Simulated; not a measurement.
**Sc (hcp): from the first guess to the electronic structure**

Aim: bring Sc (hcp) to zero pressure, then compute its bands, density of states and charges.

Program: an electronic-structure code. Level of theory: DFT LDA, scalar-relativistic, plane waves, PAW. These are calculated values, not measurements.

### 1 Starting point

It takes space group P6_3/mmc (No. 194, hexagonal). The conventional cell has a = 3.310 Å, b = 3.310 Å, c = 5.276 Å, α = 90.00°, β = 90.00°, γ = 120.00°. Around Sc (site symmetry -6m2) lie 12 Sc at 3.26 to 3.31 Å.

As a file:

```cif
data_structure
_symmetry_space_group_name_H-M 'P 1'
_symmetry_Int_Tables_number 1
_cell_length_a 3.3100
_cell_length_b 3.3100
_cell_length_c 5.2761
_cell_angle_alpha 90.000
_cell_angle_beta 90.000
_cell_angle_gamma 120.000
_cell_volume 50.06
loop_
_atom_site_label
_atom_site_type_symbol
_atom_site_fract_x
_atom_site_fract_y
_atom_site_fract_z
_atom_site_occupancy
Sc1 Sc 0.33333 0.66667 0.75000 1
Sc2 Sc 0.66667 0.33333 0.25000 1
```

### 2 Relaxing cell and atoms

input.yaml reads:

```yaml
crystal:
  lattice:
    - [3.31, 0.0, 0.0]
    - [-1.655, 2.8665440865, 0.0]
    - [0.0, 0.0, 5.27614]
  atoms:
    - { symbol: Sc, position: [0.3333333333, 0.6666666667, 0.75] }
    - { symbol: Sc, position: [0.6666666667, 0.3333333333, 0.25] }
basis:
  ecutwfc: 420
  ecutrho_ratio: 4
kpoints:
  mp_grid: { grid: [14, 14, 8] }
hamiltonian:
  xc: lda
scf:
  occupations: { method: gaussian, width: 0.05 }
output:
  forces: true
  stress: true
  eigenvalues: true
relax:
  f_tol: 0.01
  max_steps: 60
  cell: { stress_tol: 0.15 }
```

The runs that follow: Relaxing cell and atoms once more, on the mesh of the new cell; The electronic structure.

What does the calculation give? Wanted: space group; conventional cell; volume; pressure; gap; states at the Fermi level.

As calculated:

```
                 quantity                                                                       value
              space group                                                          P6_3/mmc (No. 194)
        conventional cell  a = 3.230 Å, b = 3.230 Å, c = 4.982 Å, α = 90.00°, β = 90.00°, γ = 120.00°
                   volume                                                              22.505 Å³/atom
                 pressure                                                                   -0.02 GPa
                      gap                                                                none (metal)
states at the Fermi level                                                         3.7 per eV per cell
```

Over the 2 runs shown the cell moved from 25.03 to 22.51 Å³/atom, a change of -10.1 %, where the pressure is zero within 0.02 GPa. There is no gap at this level of theory; the largest share of the states at the Fermi level is Sc 3d (94 % of the projected weight). Against the measured lattice constant a of Sc, 3.31 Å (a printed reference work, data compilation), the calculated 3.230 Å is off by -2.4 %. The calculation is for 0 K without zero-point motion. Against the measured lattice constant c of Sc, 5.274 Å (a printed reference work, data compilation), the calculated 4.982 Å is off by -5.5 %. So large a difference can come from the functional (as between layers that it hardly binds), but also from another choice of axes, another phase or a misread value.

**Sources of the measured values.**

The values for scandium metal are compiled ones from reference works, suited to a general check of a calculation rather than a fine test. The hexagonal cell has a = 3.31 Å [1] and c = 5.274 ± 0.002 Å, the latter from diffraction data for the α phase [2]. The density is given as 2.992 g/cm³ for the hcp metal [5] and as 2.99 g/cm³ in two other compilations [6, 7], one of them specifying 20 °C [6].

The cohesive energy, from the solid to neutral ground-state atoms at 0 K, is 3.90 eV/atom [8]; a value of 89.9 kcal/mol [10] is the same energy in other units. The enthalpy of atomization at 298.15 K is 377.8 kJ/mol [9], and the same figure is tabulated as the standard enthalpy of sublimation to the monatomic gas [12]. This enthalpy includes the difference in heat content between gas and crystal, which raises it by about 2 kJ/mol over the 0 K energy. A static calculation that omits the zero-point motion of the lattice should give a cohesive energy larger than the 0 K value by roughly 0.03 eV/atom.

The standard entropy at 298 K is 34.6 J/(mol K) [4], and the temperature coefficient of the chemical potential, with its sign reversed, gives 34.64 J/(mol K) [3]. The transition from α to β scandium takes up 4.00 kJ/mol [4]; it occurs at high temperature, near 1600 K, where the metal becomes body-centred cubic, so this enthalpy is not the static energy difference between the two structures.

The quadrupole coupling e²Qq of ⁴⁵Sc in the metal, measured by NMR at room temperature, is 2.02 MHz [11]. Comparison with a computed electric field gradient also requires the nuclear quadrupole moment of ⁴⁵Sc.

Sources

[1] a printed reference work, on periodic table of element crystal structure data
[2] a printed reference work, on crystal structures and lattice constants of metals
[3] a printed reference work, on table of chemical potentials and temperature coefficients
[4] a printed reference work, on thermodynamic properties of rare-earth metals
[5] a printed reference work, on physical and magnetic constants of rare-earth metals
[6] a printed reference work, on unit conversions and physical properties of metals
[7] a printed reference work, on physical constants of elements and inorganic compounds
[8] a printed reference work, on covalent crystals and cohesive energies of elements
[9] a printed reference work, on atomization energies and heats of formation in teaching
[10] a printed reference work, on crystal bonding, cohesive energies and elasticity of elements
[11] a printed reference work, on nuclear quadrupole resonance data for metal compounds
[12] a printed reference work, on standard thermodynamic properties of inorganic substances

A printed reference work, data compilation reports, for a bulk crystal of Sc: lattice constant a 3.31 Å; lattice constant c 5.274 ± 0.002 Å.

Wall times with 2 atoms in the input: LDA cell relaxation (2 runs), 2.6 to 2.9 s each; LDA single point, 5.1 s. They ran on 4 threads (processor not recorded). This isn't a like-for-like benchmark. The program was a development build.
